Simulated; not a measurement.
**Sc: pressure up to the limit of the methods**

How does Sc (hcp type) answer strong compression? Methods of the runs shown: PAW.

Program: an electronic-structure code. Level of theory: DFT PBEsol, with the methods named in each step. These are calculated values, not measurements.

### 1 The system as given

The structure is hexagonal, space group P6_3/mmc (No. 194). The conventional cell has a = 3.234 Å, b = 3.234 Å, c = 5.238 Å, α = 90.00°, β = 90.00°, γ = 120.00°. Around Sc (site symmetry -6m2) lie 12 Sc at 3.22 to 3.23 Å.

Structure file:

```
Sc
1.0
     3.23352    0.00000    0.00000
    -1.61676    2.80031    0.00000
     0.00000    0.00000    5.23830
Sc
2
Direct
  0.33333 0.66667 0.25000
  0.66667 0.33333 0.75000
```

Whether this phase is the stable one at these pressures isn't tested.

Atoms are numbered in the order of the input: Sc1, Sc2.

### 2 Cell relaxed at zero pressure, PAW

Contents of input.yaml:

```yaml
crystal:
  lattice:
    - [3.2335178572, 0.0, 0.0]
    - [-1.6167589286, 2.800308608, 0.0]
    - [0.0, 0.0, 5.2382989287]
  atoms:
    - { symbol: Sc, position: [0.3333333333, 0.6666666667, 0.25] }
    - { symbol: Sc, position: [0.6666666667, 0.3333333333, 0.75] }
kpoints:
  mp_grid: { grid: [15, 15, 8] }
scf:
  occupations: { method: fermi_dirac, width: 0.1 }
hamiltonian:
  xc: pbesol
  pseudopotentials: { kind: paw }
output:
  forces: true
  stress: true
  write_density: true
  write_potential: true
  elf: true
  volumetric_format: npy
relax:
  f_tol: 0.005
  max_steps: 40
  cell: {}
```

Started as:

```sh
$ dft run input.yaml --threads 1 --pin off --max-ram 2048MiB --backend cpu --events-out ev --progress --plain --runs-dir out
```

After this run come: Volume scaled by 1, PAW; Shape and atoms relaxed at 0.88 of the volume, PAW; Volume scaled by 0.88, PAW; Shape and atoms relaxed at 0.78 of the volume, PAW; Volume scaled by 0.78, PAW; Shape and atoms relaxed at 0.68 of the volume, PAW; Volume scaled by 0.68, PAW; Shape and atoms relaxed at 0.58 of the volume, PAW; Volume scaled by 0.58, PAW; Shape and atoms relaxed at 0.5 of the volume, PAW; Volume scaled by 0.5, PAW; Shape and atoms relaxed at 0.43 of the volume, PAW; Volume scaled by 0.43, PAW; Volume scaled by 0.43, PAW (core large).

**Question.** What will these runs give? Wanted: PAW pressure at 0.43 of the volume; PAW; fitted bulk modulus at zero pressure.

As calculated:

| quantity | value |
| --- | --- |
| PAW pressure at 0.43 of the volume | 145.5 GPa |
| PAW (core large) pressure at 0.43 of the volume | 145.5 GPa |
| fitted bulk modulus at zero pressure (PAW) | 55 GPa |
| its pressure derivative | 3.24 |

What this shows: By PAW the pressure climbs to 145 GPa at 0.43 of the first volume. A third-order Birch-Murnaghan curve fits the range only roughly (B₀ = 55 GPa, B′ = 3.24, misfit at most 1.01 GPa). A fit over so wide a range leans to the high pressures, so B₀ can be off by several per cent. No all-electron run checks these rows here, and frozen cores can fail under such compression. The ions are at rest, and the electrons smeared by 0.1 eV.

**Sources of the measured values.**

The values for scandium metal are compiled ones from reference works, suited to a general check of a calculation rather than a fine test. The hexagonal cell has a = 3.31 Å [1] and c = 5.274 ± 0.002 Å, the latter from diffraction data for the α phase [2]. The density is given as 2.992 g/cm³ for the hcp metal [5] and as 2.99 g/cm³ in two other compilations [6, 7], one of them specifying 20 °C [6].

The cohesive energy, from the solid to neutral ground-state atoms at 0 K, is 3.90 eV/atom [8]; a value of 89.9 kcal/mol [10] is the same energy in other units. The enthalpy of atomization at 298.15 K is 377.8 kJ/mol [9], and the same figure is tabulated as the standard enthalpy of sublimation to the monatomic gas [12]. This enthalpy includes the difference in heat content between gas and crystal, which raises it by about 2 kJ/mol over the 0 K energy. A static calculation that omits the zero-point motion of the lattice should give a cohesive energy larger than the 0 K value by roughly 0.03 eV/atom.

The standard entropy at 298 K is 34.6 J/(mol K) [4], and the temperature coefficient of the chemical potential, with its sign reversed, gives 34.64 J/(mol K) [3]. The transition from α to β scandium takes up 4.00 kJ/mol [4]; it occurs at high temperature, near 1600 K, where the metal becomes body-centred cubic, so this enthalpy is not the static energy difference between the two structures.

The quadrupole coupling e²Qq of ⁴⁵Sc in the metal, measured by NMR at room temperature, is 2.02 MHz [11]. Comparison with a computed electric field gradient also requires the nuclear quadrupole moment of ⁴⁵Sc.

Sources

[1] a printed reference work, on periodic table of element crystal structure data
[2] a printed reference work, on crystal structures and lattice constants of metals
[3] a printed reference work, on table of chemical potentials and temperature coefficients
[4] a printed reference work, on thermodynamic properties of rare-earth metals
[5] a printed reference work, on physical and magnetic constants of rare-earth metals
[6] a printed reference work, on unit conversions and physical properties of metals
[7] a printed reference work, on physical constants of elements and inorganic compounds
[8] a printed reference work, on covalent crystals and cohesive energies of elements
[9] a printed reference work, on atomization energies and heats of formation in teaching
[10] a printed reference work, on crystal bonding, cohesive energies and elasticity of elements
[11] a printed reference work, on nuclear quadrupole resonance data for metal compounds
[12] a printed reference work, on standard thermodynamic properties of inorganic substances

Time and hardware: 15 timed runs behind this (inputs of 2 atoms) took 3.7 to 28 s of wall time each (median 7.3 s), on one thread of Arm Neoverse V1. The hosts were shared, so the times are rough. The program was a development build.
